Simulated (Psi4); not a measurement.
# InCl (SMILES [Cl][In]) at CCSD(T)/def2-SVP (core potential, sweep point 3)

Aim: the vertical ionisation energy of InCl at CCSD(T)/def2-SVP (core potential, sweep point 3), from 2 runs. 

The calculation is run with Psi4 1.11.

4 further runs of the same task are left out: 4 set aside as unsound or not needed.

**What is known from experiment.**

These values, all taken from reference works, describe free InCl in the gas phase, not solid indium(I) chloride. In the ¹Σ ground state the bond length is 2.4012 Å [4]. Microwave spectroscopy gives Bₑ = 0.1090580 cm⁻¹ for ¹¹⁵In³⁵Cl in the X ¹Σ⁺ state [3], which corresponds to the same bond length. The harmonic wavenumber ωₑ of that state, from electronic band spectra, is 317.4 cm⁻¹ [3], to be compared with a computed harmonic value. In the excited A ³Π₀⁺ state the bond is shorter and stiffer: band spectra give rₑ = 2.333 Å, Bₑ = 0.1155 cm⁻¹ and ωₑ = 340.3 cm⁻¹ [3].

The dissociation energy D₀ of ¹¹⁵In³⁵Cl is given as 428 kJ/mol [1] and, from thermochemical data with spectroscopic evidence, as 4.44 eV [3], which is the same energy in other units. Another compilation gives 435 kJ/mol for the bond strength [2]. The difference of 7 kJ/mol is smaller than the effect of spin-orbit coupling, which lowers the separated atoms, chiefly indium, more than the molecule. A calculation that omits it overestimates the dissociation energy by roughly 20 kJ/mol (0.2 eV), before any other error.

The first ionisation energy is listed as 9.51 eV, a value that its source marks as less certain [6], while photoelectron spectroscopy gives a vertical value of 9.75 eV [3]. The latter is the one to set beside an energy difference computed at the geometry of the neutral molecule. In the ultraviolet, molecular absorption spectrometry uses a wavelength of 267.2 nm [5].

Microwave spectroscopy gives nuclear quadrupole coupling constants e²Qq of −657 MHz at indium and −13.7 MHz at chlorine [7]. A second compilation lists 657.48 MHz for ¹¹⁵In [8], which matches the microwave result in magnitude but not in sign, and is best read as a magnitude. The chlorine coupling is far weaker than in a free chlorine atom, as expected for a strongly ionic bond.

Sources

[1] a printed reference work, on Group 13 diatomic hydrides and halides
[2] a printed reference work, on melting points, boiling points and bond dissociation energies
[3] a printed reference work, on spectroscopic constants of diatomic indium halides
[4] a printed reference work, on bond properties of heteronuclear diatomic molecules
[5] a printed reference work, on molecular absorption spectrometry of diatomic metal halides
[6] a printed reference work, on gas-phase ionization energies and ion thermochemistry of chlorine compounds
[7] a printed reference work, on nuclear quadrupole coupling in group III compounds
[8] a printed reference work, on nuclear quadrupole resonance data for metal compounds

This is context; the session makes no direct comparison.

**1. The structure to begin with**

InCl has 2 atoms, charge 0, and is taken as a singlet. As SMILES, `[Cl][In]`. The shape comes from GFN2-xTB, which is rough for such elements, and wasn't checked as a minimum.

Bond lengths: Cl1–In2 2.386 Å.

**2. A single-point energy at CCSD(T)/def2-SVP (core potential, sweep point 3)**

Input file input.inp:

```
memory 1600 mb

molecule mol {
  0 1
  Cl     0.000000     0.000000     0.000000
  In     0.000000     0.000000     2.385660
  symmetry c1
}

set {
  puream          true
  scf_type        pk
  num_frozen_docc 9
  d_convergence   0.0001
  e_convergence   0.0001
}

energy_value, wavefunction = energy('ccsd(t)/def2-SVP', return_wfn=True)
```

Run with:

```console
psi4 input.inp input.out -n 1
```

input.out:

```text
[...]
    !!!  WARNING: ECP capability is in beta. Please check occupations closely.  !!!
[...]
  Running in c1 symmetry.
[...]
  Nuclear repulsion =   79.188259940305812
[...]
  Multiplicity = 1
[...]
  Nalpha       = 19
  Nbeta        = 19
[...]
    Number of basis functions: 44
[...]
   @RHF iter   1:  -648.61092059325506   -1.34625e+00   5.71985e-03 DIIS/ADIIS
[...]
   @RHF iter   5:  -648.64721185051076   -1.97186e-05   1.70536e-05 DIIS
[...]
    Orbital Energies [Eh]
    ---------------------
    Doubly Occupied:
       1A   -104.732052     2A    -10.494517     3A     -7.968489
       4A     -7.966968     5A     -7.966968     6A     -5.394636
       7A     -3.649636     8A     -3.649636     9A     -3.644541
      10A     -1.059367    11A     -1.035987    12A     -1.035981
      13A     -1.030712    14A     -1.030712    15A     -0.990716
      16A     -0.500808    17A     -0.418890    18A     -0.418890
      19A     -0.331310
[...]
  @RHF Final Energy:  -648.64721185051076
   => Energetics <=
    Nuclear Repulsion Energy =             79.1882599403058123
    One-Electron Energy =               -1129.0336558666981546
    Two-Electron Energy =                 401.1981840758814428
    Total Energy =                       -648.6472118505107574
[...]
 Multipole Moments:
 ------------------------------------------------------------------------------------
     Multipole            Electronic (a.u.)      Nuclear  (a.u.)        Total (a.u.)
 ------------------------------------------------------------------------------------
 L = 1.  Multiply by 2.5417464519 to convert [e a0] to [Debye]
 Dipole X            :          0.0000001            0.0000000            0.0000001
 Dipole Y            :         -0.0000001            0.0000000           -0.0000001
 Dipole Z            :         37.8600926          -36.6687104            1.1913822
 Magnitude           :                                                    1.1913822
[...]
      * MP2 total energy                      = -648.841052481817655
[...]
      * CCSD total energy                     = -648.863939334361021
[...]
      * CCSD(T) total energy                  = -648.869690055962110
[...]
```

It took 3.9 s on 1 thread of Intel Xeon 6975P-C (Granite Rapids), shared host; peak memory 0.21 GiB.

**3. The doublet cation at the same level**

Input file job.in:

```
memory 1600 mb

molecule {
  1 2
  Cl     0.000000     0.000000     0.000000
  In     0.000000     0.000000     2.385660
  symmetry c1
}

set basis def2-SVP
set reference uhf
set puream true
set scf_type pk
set num_frozen_docc 9
set d_convergence 0.0001
set e_convergence 0.0001
set maxiter 100

e, wfn = energy('ccsd(t)', return_wfn=True)
print_variables()
```

Run with:

```console
psi4 -i job.in -o job.out -n 1
```

job.out:

```text
[...]
    !!!  WARNING: ECP capability is in beta. Please check occupations closely.  !!!
[...]
  Running in c1 symmetry.
[...]
  Nuclear repulsion =   79.188259940305812
[...]
  Multiplicity = 2
[...]
  Nalpha       = 19
  Nbeta        = 18
[...]
    Number of basis functions: 44
[...]
   @UHF iter   1:  -648.26775228720885   -1.00308e+00   5.60551e-03 DIIS/ADIIS
[...]
   @UHF iter   8:  -648.33715371663925   -3.18588e-05   9.56059e-06 DIIS
[...]
   @S^2 Observed:                7.877874211E-01
[...]
    Orbital Energies [Eh]
    ---------------------
    Alpha Occupied:
       1A   -105.005802     2A    -10.765855     3A     -8.248739
       4A     -8.235623     5A     -8.235623     6A     -5.686279
       7A     -3.940323     8A     -3.940323     9A     -3.936978
      10A     -1.344269    11A     -1.325782    12A     -1.325781
      13A     -1.322157    14A     -1.322157    15A     -1.265783
      16A     -0.769507    17A     -0.662897    18A     -0.662897
      19A     -0.627664
    Alpha Virtual:
      20A     -0.196013    21A     -0.196013    22A     -0.110337
      23A      0.035568    24A      0.077177    25A      0.077177
[...]
  @UHF Final Energy:  -648.33715371663925
   => Energetics <=
    Nuclear Repulsion Energy =             79.1882599403058123
    One-Electron Energy =               -1118.6625228719367442
    Two-Electron Energy =                 391.1371092149917104
    Total Energy =                       -648.3371537166391363
  UHF NO Occupations:
  HONO-2 :   17  A 1.9994686
  HONO-1 :   18  A 1.9820007
[...]
 Multipole Moments:
 ------------------------------------------------------------------------------------
     Multipole            Electronic (a.u.)      Nuclear  (a.u.)        Total (a.u.)
 ------------------------------------------------------------------------------------
 L = 1.  Multiply by 2.5417464519 to convert [e a0] to [Debye]
 Dipole X            :         -0.0000001            0.0000000           -0.0000001
 Dipole Y            :          0.0000000            0.0000000            0.0000000
 Dipole Z            :         38.2406843          -36.6687104            1.5719739
 Magnitude           :                                                    1.5719739
[...]
      * MP2 total energy                      = -648.510129623460330
[...]
      * CCSD total energy                     = -648.531136233191660
[...]
      * CCSD(T) total energy                     = -648.537005866830896
[...]
```

Run time: 5.7 s. Hardware: 1 thread of Intel Xeon 6975P-C (Granite Rapids), shared host; peak memory 0.21 GiB.

**4. What came out**

At CCSD(T)/def2-SVP (core potential, sweep point 3), 9 core orbitals frozen:

```
                                                                  quantity          value
                                                singlet InCl: total energy  -648.86969 Eh
                         singlet InCl: HOMO energy (Hartree–Fock orbitals)       -9.02 eV
                         singlet InCl: LUMO energy (Hartree–Fock orbitals)        0.70 eV
                       singlet InCl: HOMO–LUMO gap (Hartree–Fock orbitals)        9.72 eV
                 singlet InCl: correlation energy (9 core orbitals frozen)     -222.5 mEh
                                              singlet InCl: (T) correction      -5.75 mEh
                                               singlet InCl: T1 diagnostic          0.011
                                              doublet cation: total energy  -648.53701 Eh
doublet cation: HOMO energy (Hartree–Fock orbitals) (highest over α and β)      -17.08 eV
 doublet cation: LUMO energy (Hartree–Fock orbitals) (lowest over α and β)       -7.87 eV
               doublet cation: correlation energy (9 core orbitals frozen)     -199.9 mEh
                                            doublet cation: (T) correction      -5.87 mEh
                         doublet cation: ⟨S²⟩ of the reference determinant          0.788
                                             doublet cation: T1 diagnostic          0.022
                        vertical ionisation energy (to the doublet cation)       9.053 eV
```

Removing an electron at fixed nuclei costs 9.05 eV (873 kJ/mol). The triples (singlet InCl) make up 2.6 % of the correlation energy. The triples (doublet cation) make up 2.9 % of the correlation energy.
